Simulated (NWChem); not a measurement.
**One shape, several levels: SiH3Br (SMILES [SiH3]Br)**

Aim: a comparison of 6 runs (HF/STO-3G, HF/3-21G, B3LYP/6-31G*, B3LYP/def2-TZVP, PBE0/def2-TZVP) of SiH3Br. 

The results are computed with NWChem 7.3.0.

4 further runs of the same task are left out: 3 that didn't finish, 1 set aside as unsound or not needed. Runs told in other sessions of the task aren't counted.

**Experimental background.**

All values here refer to gaseous SiH₃Br and are taken from reference compilations.

Microwave spectroscopy gives the Si–Br bond length. One compilation lists 2.210 Å [4]; another lists 2.209 Å [3], an old value that is labelled as an equilibrium length but is probably an effective one. An effective length includes zero-point motion and would normally exceed the minimum-energy distance by a few thousandths of an ångström, more than the difference between the two entries.

Four of the molecule's six fundamentals, all from vibrational spectroscopy, are given here. The two Si–H stretches nearly coincide, with the symmetric ν₁ (a₁) at 2200 cm⁻¹ and the degenerate ν₄ (e) at 2196 cm⁻¹ [2]. The symmetric SiH₃ deformation ν₂ (a₁) lies at 930 cm⁻¹, and the Si–Br stretch ν₃ (a₁) at 430 cm⁻¹ [2]. These are observed transitions, not harmonic frequencies. Anharmonicity matters most for the Si–H stretches, whose harmonic wavenumbers lie higher by roughly 80 cm⁻¹, far more than the separation of ν₁ and ν₄.

Gas-phase measurement of the electric dipole moment gives a total of 1.33 ± 0.03 D [1].

Photoelectron spectroscopy of the gas gives a Si 2p binding energy of 108.0 eV [5], quoted as one energy for the 2p level as a whole.

Sources

[1] a printed reference work, on gas-phase electric dipole moments of inorganic molecules
[2] a printed reference work, on vibrational frequencies of small polyatomic molecules
[3] a printed reference work, on microwave rotational spectra and molecular bond lengths
[4] a printed reference work, on gas-phase molecular structures of inorganic molecules
[5] a printed reference work, on core-level binding energies from photoelectron spectroscopy

The runs below aren't set against these values.

## 1. The structure to begin with

SiH3Br: 5 atoms, total charge 0, spin state singlet. SMILES: `[SiH3]Br`. The Si1–H4 distance was set to 1.925 Å, away from the relaxed value.

Bond lengths: Si1–Br2 2.219 Å, Si1–H3 1.481 Å, Si1–H5 1.481 Å. Angles: Br2–Si1–H3 108.4°, Br2–Si1–H5 108.4°, H3–Si1–H5 110.5°. A long bond or contact: Si1–H4 1.925 Å.

## 2. A single-point energy at HF/STO-3G (run 1)

Input file struct.xyz:

```xyz
5
BrH3Si
Si    -0.003994     0.292314     0.304465
Br     1.996446    -0.468916     0.890935
H     -0.921124     0.131044     1.455535
H     -0.625550    -0.731350    -1.202270
H      0.127916     1.721774    -0.057925
```

Input file struct.nw:

```
start struct
title "BrH3Si"
memory total 2200 mb
geometry noautosym nocenter noautoz
load format xyz struct.xyz
end
basis "ao basis" spherical bse
* library STO-3G
end
scf
nopen 0
rhf
thresh 1e-08
maxiter 80
end
task scf energy
```

Launch:

```
$ nwchem struct.nw > struct.out
```

What it wrote:

```text
[...]
  functions       =    30
[...]
  wavefunction    = RHF
[...]
         Total SCF energy =  -2831.973691741615
      One-electron energy =  -4260.102370108040
      Two-electron energy =   1279.117063898669
 Nuclear repulsion energy =    149.011614467756
        Time for solution =      1.0s
[...]
```

Wall time 1.6 s (1 thread of Intel Xeon 6975P-C (Granite Rapids), shared host); peak memory 0.1 GiB.

## 3. A single-point energy at HF/3-21G (run 2)

Input file run.py:

```python
from ase import Atoms
from ase.calculators.nwchem import NWChem

system = Atoms(['Si', 'Br', 'H', 'H', 'H'], positions=[
    [-0.003994, 0.292314, 0.304465],
    [1.996446, -0.468916, 0.890935],
    [-0.921124, 0.131044, 1.455535],
    [-0.625550, -0.731350, -1.202270],
    [0.127916, 1.721774, -0.057925],
])

calc = NWChem(
    label='input',
    theory='scf',
    memory='2200 mb',
    basis='3-21G',
    basispar='spherical bse',
    scf={'nopen': '0', 'rhf': None, 'thresh': '1e-08', 'maxiter': '80', 'print': 'low'},
    task='energy',
)
system.calc = calc

e = system.get_potential_energy()
print(f"E = {e:.6f} eV")
```

Launch:

```
$ export ASE_NWCHEM_COMMAND="nwchem PREFIX.nwi > PREFIX.nwo"
$ python run.py
```

What it wrote:

```text
E = -77529.542113 eV
```

The calculator wrote input.nwi:

```
title "input"

permanent_dir input

scratch_dir input

start input

geometry units angstrom nocenter noautosym noautoz
  Si -3.9940000000000002e-03 2.9231400000000002e-01 3.0446499999999999e-01
  Br 1.9964459999999999e+00 -4.6891600000000000e-01 8.9093500000000003e-01
  H  -9.2112400000000005e-01 1.3104399999999999e-01 1.4555350000000000e+00
  H  -6.2555000000000005e-01 -7.3134999999999994e-01 -1.2022699999999999e+00
  H  1.2791600000000000e-01 1.7217739999999999e+00 -5.7924999999999997e-02
end

memory 2200 mb

basis spherical bse noprint
   * library 3-21G
end

scf
  nopen 0
  rhf
  thresh 1e-08
  maxiter 80
  print low
end

task scf energy
```

input.nwo:

```text
Northwest Computational Chemistry Package (NWChem) 7.3.0
             --------------------------------------------------------

           Job information
           ---------------

    nwchem branch   = 7.3.0
    use scalapack   = T
    input           = input.nwi
    prefix          = input.
    data base       = input/input.db
    status          = startup
    nproc           =        1

           Memory information
           ------------------

[... 5 lines left out ...]
    hardfail = no
[... 38 lines left out ...]
            Nuclear Dipole moment (a.u.)
[... 56 lines left out ...]
 Forming initial guess at       0.0s

 Starting SCF solution at       0.1s

       Final RHF  results
       ------------------

         Total SCF energy =  -2849.158144437133
      One-electron energy =  -4268.118012915705
      Two-electron energy =   1269.948254010816
 Nuclear repulsion energy =    149.011614467755

        Time for solution =      1.2s

 Task  times  cpu:        1.3s     wall:        1.3s
 Total times  cpu:        1.4s     wall:        1.4s
```

It took 2.4 s on 1 thread of Intel Xeon 6975P-C (Granite Rapids), shared host; peak memory 0.1 GiB.

## 4. A single-point energy at B3LYP/6-31G(d) (Cartesian functions) (run 3)

Input file run.py:

```python
from ase import Atoms
from ase.calculators.nwchem import NWChem

atoms = Atoms(['Si', 'Br', 'H', 'H', 'H'], positions=[
    [-0.003994, 0.292314, 0.304465],
    [1.996446, -0.468916, 0.890935],
    [-0.921124, 0.131044, 1.455535],
    [-0.625550, -0.731350, -1.202270],
    [0.127916, 1.721774, -0.057925],
])

calc = NWChem(
    label='struct',
    theory='dft',
    memory='2200 mb',
    basis='6-31G*',
    dft={'xc': 'b3lyp', 'mult': '1', 'grid': 'xfine', 'convergence': 'energy 1e-08', 'iterations': '100', 'mulliken': None, 'print': 'low'},
    task='energy',
)
atoms.calc = calc

e = atoms.get_potential_energy()
print(f"E = {e:.6f} eV")
```

Launch:

```
$ export ASE_NWCHEM_COMMAND="nwchem PREFIX.nwi > PREFIX.nwo"
$ python run.py
```

What it wrote:

```text
E = -77965.471485 eV
```

The calculator wrote struct.nwi:

```
title "struct"

permanent_dir struct

scratch_dir struct

start struct

geometry units angstrom nocenter noautosym noautoz
  Si -3.9940000000000002e-03 2.9231400000000002e-01 3.0446499999999999e-01
  Br 1.9964459999999999e+00 -4.6891600000000000e-01 8.9093500000000003e-01
  H  -9.2112400000000005e-01 1.3104399999999999e-01 1.4555350000000000e+00
  H  -6.2555000000000005e-01 -7.3134999999999994e-01 -1.2022699999999999e+00
  H  1.2791600000000000e-01 1.7217739999999999e+00 -5.7924999999999997e-02
end

memory 2200 mb

basis noprint
   * library 6-31G*
end

dft
  xc b3lyp
  mult 1
  grid xfine
  convergence energy 1e-08
  iterations 100
  mulliken
  print low
end

task dft energy
```

struct.nwo:

```text
Northwest Computational Chemistry Package (NWChem) 7.3.0
             --------------------------------------------------------

           Job information
           ---------------

    nwchem branch   = 7.3.0
    use scalapack   = T
    input           = struct.nwi
    prefix          = struct.
    data base       = struct/struct.db
    status          = startup
    nproc           =        1

           Memory information
           ------------------

[... 5 lines left out ...]
    hardfail = no
[... 38 lines left out ...]
            Nuclear Dipole moment (a.u.)
[... 76 lines left out ...]
         Total DFT energy =    -2865.178253512926
[... 1 line left out ...]
           Coulomb energy =     1380.235763449727
[... 1 line left out ...]
 Nuclear repulsion energy =      149.011614467755
[... 17 lines left out ...]
     -------------------------------------------
      Total Density - Lowdin Population Analysis
     -------------------------------------------

    Atom       Charge   Shell Charges
 -----------   ------   -------------------------------------------------------
    1 Si  14    13.76   2.00  1.98  5.88  0.42  1.61  0.33  0.88  0.67
    2 Br  35    35.18   2.00  1.91  5.99  0.78  5.90  0.57  3.52  0.32  1.85  7.76  3.58  0.99
    3 H    1     1.01   0.50  0.51
    4 H    1     1.05   0.42  0.63
    5 H    1     1.00   0.50  0.50

 Task  times  cpu:       11.5s     wall:       11.5s
 Total times  cpu:       11.5s     wall:       11.5s
```

Wall time 13 s (1 thread of Intel Xeon 6975P-C (Granite Rapids), shared host); peak memory 0.13 GiB.

Runs 4 to 5 aren't shown in full; the table further down has their settings and results.

## 5. The energy at PBE0/def2-TZVP (run 6)

Input file geom.nw:

```
start geom
title "BrH3Si"
memory 2200 mb
geometry units bohr noautosym nocenter noautoz
  Si    -0.00754757     0.55239340     0.57535546
  Br     3.77273616    -0.88612282     1.68362314
  H     -1.74067209     0.24763727     2.75056251
  H     -1.18211818    -1.38205120    -2.27196103
  H      0.24172621     3.25368131    -0.10946239
end
basis spherical bse
  Si library def2-TZVP
  Br library def2-TZVP
  H library def2-TZVP
end
dft
  xc pbe0
  grid fine
  convergence energy 1e-08
  maxiter 100
  mulliken
  noprint "final vectors analysis"
end
task dft energy
```

Launch:

```
$ nwchem geom.nw > geom.out
```

What it wrote:

```text
[...]
          Wavefunction type:  closed shell.
          No. of atoms     :     5
          No. of electrons :    52
[...]
          Charge           :     0
          Spin multiplicity:     1
[...]
          AO basis - number of functions:   103
[...]
              XC Information
              --------------
                         PBE0 Method XC Functional
                     Hartree-Fock (Exact) Exchange  0.250
          PerdewBurkeErnzerhof Exchange Functional  0.750
            Perdew 1991 LDA Correlation Functional  1.000 local
           PerdewBurkeErnz. Correlation Functional  1.000 non-local
[...]
 d= 0,ls=0.0,diis     1  -2864.9997450851 -3.01D+03  5.46D-03  6.15D-01     4.4
[...]
 d= 0,ls=0.0,diis     8  -2865.0347472939 -1.57D-09  8.81D-07  2.46D-08    24.1
         Total DFT energy =    -2865.034747293908
      One electron energy =    -4282.234239000101
           Coulomb energy =     1381.055402582634
    Exchange-Corr. energy =     -112.867514564425
 Nuclear repulsion energy =      149.011603687984
[...]
      Total Density - Mulliken Population Analysis
     ---------------------------------------------
    Atom       Charge   Shell Charges
 -----------   ------   -------------------------------------------------------
    1 Si  14    13.80   2.00  0.57  1.40  0.93  0.43  4.12  1.69  0.55  1.41  0.37  0.11  0.19  0.03
    2 Br  35    35.21   2.00  2.01  1.16  0.78  1.05  0.94  6.00  5.93  1.33  2.76  1.22  8.95  1.01  0.03  0.04  0.00
    3 H    1     0.99   0.24  0.54  0.20  0.01
    4 H    1     1.02   0.19  0.51  0.33  0.00
    5 H    1     0.99   0.24  0.54  0.20  0.01
[...]
```

Wall time 25 s (1 thread of Intel Xeon 6975P-C (Granite Rapids), shared host); peak memory 0.12 GiB.

## 6. Overview of the runs

```csv
run,level,Cartesian functions,iteration cap,energy (Eh),dipole moment (D),wall time
1,HF/STO-3G,no,80,-2831.973692,2.16,1.6 s
2,HF/3-21G,no,80,-2849.158144,–,2.4 s
3,B3LYP/6-31G* (Cartesian functions),yes,100,-2865.178254,–,13 s
4,B3LYP/6-31G* (spherical functions),no,100,-2865.168002,1.43,13 s
5,B3LYP/def2-TZVP,no,100,-2865.512322,1.12,25 s
6,PBE0/def2-TZVP,no,100,-2865.034747,1.12,25 s
```

## 7. What came out

```
            quantity           value
 run 6: total energy  -2865.03475 Eh
run 6: dipole moment          1.12 D
```

In words: Over runs 1, 4, 5, 6 the dipole moment (its size) runs from 1.12 D (B3LYP/def2-TZVP) to 2.16 D (HF/STO-3G). The two ends differ in method and basis. Over runs 1, 4, 5 the HOMO–LUMO gap runs from 7.05 eV (B3LYP/def2-TZVP) to 15.76 eV (HF/STO-3G). Totals of different functionals can't be ranked against each other. In run 1 the basis is minimal, so the values are rough. All runs together took 80 s, the longest 25 s.
